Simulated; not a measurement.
**One shape, several levels: PH (SMILES [PH])**

We compute a comparison of 6 runs (UHF/cc-pVDZ, U-r2SCAN0/3-21G, U-wB97X/3-21G, UBHLYP/3-21G, USVWN5/3-21G, U-wB97M-V/cc-pVDZ) of PH. 

The results are computed with an electronic-structure code.

57 further runs of the same task are left out: 57 set aside as unsound or not needed.

**Experimental background.**

The values here are for the free PH radical in the gas phase and its deuterated form PD, all taken from reference works. For the X ³Σ⁻ ground state, an equilibrium P–H bond length of 1.422 Å is tabulated [2]. Rotational analysis of the emission bands of ³¹P²H gives r₀ = 1.429 Å in the same state and 1.461 Å in the excited A ³Π state [3], so the bond lengthens by 0.032 Å on excitation. The r₀ values are effective lengths for the lowest vibrational level and include zero-point motion, which makes them longer than the equilibrium length by roughly 0.01 Å.

The rotational constants B₀, from the electronic emission spectrum, are 8.412 cm⁻¹ (X ³Σ⁻) and 8.025 cm⁻¹ (A ³Π) for ³¹P¹H, and 4.363 and 4.175 cm⁻¹ for the same two states of ³¹P²H [3]. Deuteration nearly halves B₀ because it almost doubles the reduced mass, while the drop from X to A in both isotopologues reflects the longer bond of the excited state. These constants also refer to the lowest vibrational level, and so lie slightly below the equilibrium constants.

The harmonic frequency ωₑ of the ground state is tabulated as 2380 cm⁻¹ [2], but this is an old value, and later measurements give about 2365 cm⁻¹. The electron affinity of the neutral radical is 1.03 eV [1].

Sources

[1] a printed reference work, on molecular dipole moments, polarizabilities and electron affinities
[2] a printed reference work, on ab initio calculations of small molecule properties
[3] a printed reference work, on spectroscopic constants of diatomic molecules

The runs below aren't set against these values.

### Step 1. The structure to begin with

PH has 2 atoms, charge 0, and is taken as a triplet. SMILES: `[PH]`. The H2–P1 distance was set to 3.498 Å, away from the relaxed value.

### Step 2. The energy at UHF/cc-pVDZ (run 1)

File run.yaml:

```yaml
crystal:
  periodic: [false, false, false]
  atoms:
    - {symbol: P, position_ang: [0.000000, 0.000000, -2.098630]}
    - {symbol: H, position_ang: [0.000000, 0.000000, 1.399070]}
basis:
  gaussian:
    orbitals: cc-pVDZ
total_charge: 0
magnetization:
  spin_polarized: true
  initial_magnetization: 2
hamiltonian:
  xc: hf
accuracy: high
```

Run with:

```console
dft run run.yaml --threads 1 --pin off --max-ram 2610MiB --events-out events.jsonl --progress --plain --runs-dir runs
```

The program printed:

```text
Warning: RAYON_NUM_THREADS=1 ignored (pool sized by the plan → 1); use --threads N
Functional definition: HF
  name "HF"
  exchange = exact_x
  correlation = 0
383 factors; integrals over basis functions are off by at most 2.9e-9 eV
mean field evaluation 1: about -9279.7946 eV, gradient 9.2e0 eV
mean field evaluation 2: about -9279.7944 eV, gradient 9.2e0 eV
mean field evaluation 4: about -9282.5969 eV, gradient 6.1e0 eV
mean field evaluation 8: about -9284.7502 eV, gradient 7.2e-1 eV
mean field evaluation 16: about -9284.7588 eV, gradient 7.0e-6 eV
mean field evaluation 32: about -9283.8877 eV, gradient 1.4e-3 eV
mean field evaluation 64: about -9283.8365 eV, gradient 4.8e-1 eV
mean field -9284.75880169 eV, -341.2085925264 hartree, gradient 1.4e-8 eV, S^2 2.989308; 3 other end points of the search recorded, 0 dependent functions left out
reference -9284.75880169 eV, -341.2085925264 hartree; 9, 7 occupied and 14, 16 virtual orbitals, 383 factors
Total energy: -9284.75880169 eV, -341.2085925264 hartree
```

Run time: 0.3 s. Hardware: 1 thread of Arm Neoverse V1, shared host.

### Step 3. The energy at U-r2SCAN0/3-21G (run 2)

File job.yaml:

```yaml
crystal:
  periodic: [false, false, false]
  atoms:
    - symbol: P
      position_ang: [0.000000, 0.000000, -2.098630]
    - symbol: H
      position_ang: [0.000000, 0.000000, 1.399070]
basis:
  gaussian: {orbitals: 3-21G.json}
magnetization: {spin_polarized: true, initial_magnetization: 2}
hamiltonian: {xc: {name: r2SCAN0}}
accuracy: high
```

The basis set 3-21G is read from a file made from the Basis Set Exchange's data (not shown).

Run with:

```console
dft run job.yaml --threads 1 --pin off --max-ram 2610MiB --events-out events.jsonl --progress --plain --runs-dir runs
```

The program printed:

```text
Warning: RAYON_NUM_THREADS=1 ignored (pool sized by the plan → 1); use --threads N
Functional definition: r2SCAN0
  name "r2SCAN0"
  parameter a = 0.25
  parameter k0 = 0.174
  parameter k1 = 0.065
  parameter a1 = 4.9479
  exchange = (1 - a)*r2scan_x(k0 = k0, k1 = k1, a1 = a1) + a*exact_x
  correlation = r2scan_c
266 factors; integrals over basis functions are off by at most 2.2e-9 eV
mean field evaluation 1: about -9249.2247 eV, gradient 5.3e0 eV
mean field evaluation 2: about -9244.2510 eV, gradient 1.5e1 eV
mean field evaluation 4: about -9250.7584 eV, gradient 3.6e0 eV
mean field evaluation 8: about -9250.7503 eV, gradient 3.6e0 eV
mean field evaluation 16: about -9251.7470 eV, gradient 1.9e-8 eV
mean field -9251.74695990 eV, -339.9954297169 hartree, gradient 9.7e-8 eV, S^2 2.973939; 0 other end points of the search recorded, 0 dependent functions left out
reference -9251.74696070 eV, -339.9954297465 hartree; 9, 7 occupied and 6, 8 virtual orbitals, 266 factors
Total energy: -9251.74696070 eV, -339.9954297465 hartree
```

It took 2 s on 1 thread of Arm Neoverse V1, shared host; peak memory 0.14 GiB.

Runs 3 to 5 aren't shown in full; the table further down has their settings and results.

### Step 4. A single-point energy at U-wB97M-V/cc-pVDZ (run 6)

File molecule.yaml:

```yaml
crystal:
  periodic: [false, false, false]
  atoms:
    - {symbol: P, position_ang: [0.000000, 0.000000, -2.098630]}
    - {symbol: H, position_ang: [0.000000, 0.000000, 1.399070]}
basis:
  gaussian:
    orbitals: cc-pVDZ
total_charge: 0
magnetization:
  spin_polarized: true
  initial_magnetization: 2
hamiltonian:
  xc: {name: wB97M-V}
accuracy: high
```

Run with:

```console
dft run molecule.yaml --threads 1 --pin off --max-ram 2610MiB --events-out events.jsonl --progress --plain --runs-dir runs
```

The program printed, cut to the lines that bear on the results:

```text
Warning: RAYON_NUM_THREADS=1 ignored (pool sized by the plan → 1); use --threads N
Functional definition: wB97M-V
  name "wB97M-V"
[...]
  gx(w, u) = 1 - cx + cx01*u + cx10*w
  gss(w, u) = css00 + css04*u^4 + css10*w + css20*w^2 + css43*w^4*u^3
  gos(w, u) = cos00 + cos10*w + (cos20 + cos21*u)*w^2 + (cos60 + cos61*u)*w^6
[...]
      + integral(e_c_pw_mod_opposite_spin*gos(b97_w_opposite, b97_u_opposite)) + vv10(b, c)
383 factors; integrals over basis functions are off by at most 2.9e-9 eV
133 factors; integrals over basis functions are off by at most 9.9e-10 eV
[...]
mean field -9298.96247584 eV, -341.7305679239 hartree, gradient 1.7e-8 eV, S^2 2.976050; 0 other end points of the search recorded, 0 dependent functions left out
reference -9298.96247859 eV, -341.7305680249 hartree; 9, 7 occupied and 14, 16 virtual orbitals, 383 factors
Total energy: -9298.96247859 eV, -341.7305680249 hartree
```

Wall time 11 s (1 thread of Arm Neoverse V1, shared host); peak memory 0.26 GiB.

### Step 5. Overview of the runs

| run | level | energy (Eh) | ⟨S²⟩ | wall time |
| --- | --- | --- | --- | --- |
| 1 | UHF/cc-pVDZ | -341.208593 | 2.989 | 0.3 s |
| 2 | U-r2SCAN0/3-21G | -339.995430 | 2.974 | 2 s |
| 3 | U-wB97X/3-21G | -340.019170 | 2.989 | 3.9 s |
| 4 | UBHLYP/3-21G | -340.040721 | 2.979 | 0.66 s |
| 5 | USVWN5/3-21G | -338.734250 | 2.933 | 1.1 s |
| 6 | U-wB97M-V/cc-pVDZ | -341.730568 | 2.976 | 11 s |

### Step 6. Outcome

| quantity | value |
| --- | --- |
| run 6: total energy | -341.73057 Eh |
| run 6: ⟨S²⟩ | 2.976 |

What this shows: Totals of different functionals can't be ranked against each other. Spin contamination of the reference: run 3 ⟨S²⟩ = 2.99, run 1 ⟨S²⟩ = 2.99, run 4 ⟨S²⟩ = 2.98, run 6 ⟨S²⟩ = 2.98, run 2 ⟨S²⟩ = 2.97, run 5 ⟨S²⟩ = 2.93. Where it is this large, the reference is a mixture of spin states, and values that rest on it are in doubt. All runs together took 19 s, the longest 11 s.
